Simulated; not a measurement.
# ZnTe: substituted relatives

Method: DFT PBEsol, scalar-relativistic, plane waves, PAW.

### 1 The system as given

It takes space group F-43m (No. 216, cubic). The conventional cell has a = 6.065 Å, b = 6.065 Å, c = 6.065 Å, α = 90.00°, β = 90.00°, γ = 90.00°. Around Zn (site symmetry -43m) lie 4 Te at 2.63 Å. Around Te (site symmetry -43m) lie 4 Zn at 2.63 Å.

Structure file:

```
Zn Te
1.0
     0.00000    3.03259    3.03259
     3.03259    0.00000    3.03259
     3.03259    3.03259    0.00000
Zn Te
1 1
Direct
  0.00000 0.00000 0.00000
  0.25000 0.25000 0.25000
```

This cell was relaxed beforehand with the same method: volume 27.89 Å³/atom, gap on the mesh 1.24 eV.

### 2 The substitution Te → I, Zn → Cu

The start of CuI: fractional positions of relaxed ZnTe, cell scaled by 1.028 to suit the new radii. Atoms that may carry a moment start with parallel spins.

### 3 Quick check of gap, pressure and forces (CuI)

Input file input.yaml:

```yaml
crystal:
  lattice:
    - [0.0, 3.1183721993, 3.1183721993]
    - [3.1183721993, 0.0, 3.1183721993]
    - [3.1183721993, 3.1183721993, 0.0]
  atoms:
    - { symbol: Cu, position: [0.0, 0.0, 0.0], spin: 1.0 }
    - { symbol: I, position: [0.25, 0.25, 0.25] }
basis:
  ecutwfc: 420
kpoints:
  mp_grid: { grid: [6, 6, 6] }
hamiltonian:
  xc: pbesol
scf:
  occupations: { method: gaussian, width: 0.1 }
  lower_state_search: "off"
output:
  forces: true
  stress: true
  eigenvalues: true
  populations: true
magnetization:
  spin_polarized: true
```

On the command line:

```
dft run input.yaml --threads 1 --pin off --max-ram 2560MiB --backend cpu --events-out ev --progress --plain --runs-dir out
```

Q: Estimate wall time and peak memory on 1 thread of INTEL XEON PLATINUM 8581C at 2.30GHz (Emerald Rapids), shared host.

About 4.3 s, with a peak of 0.41 GiB.
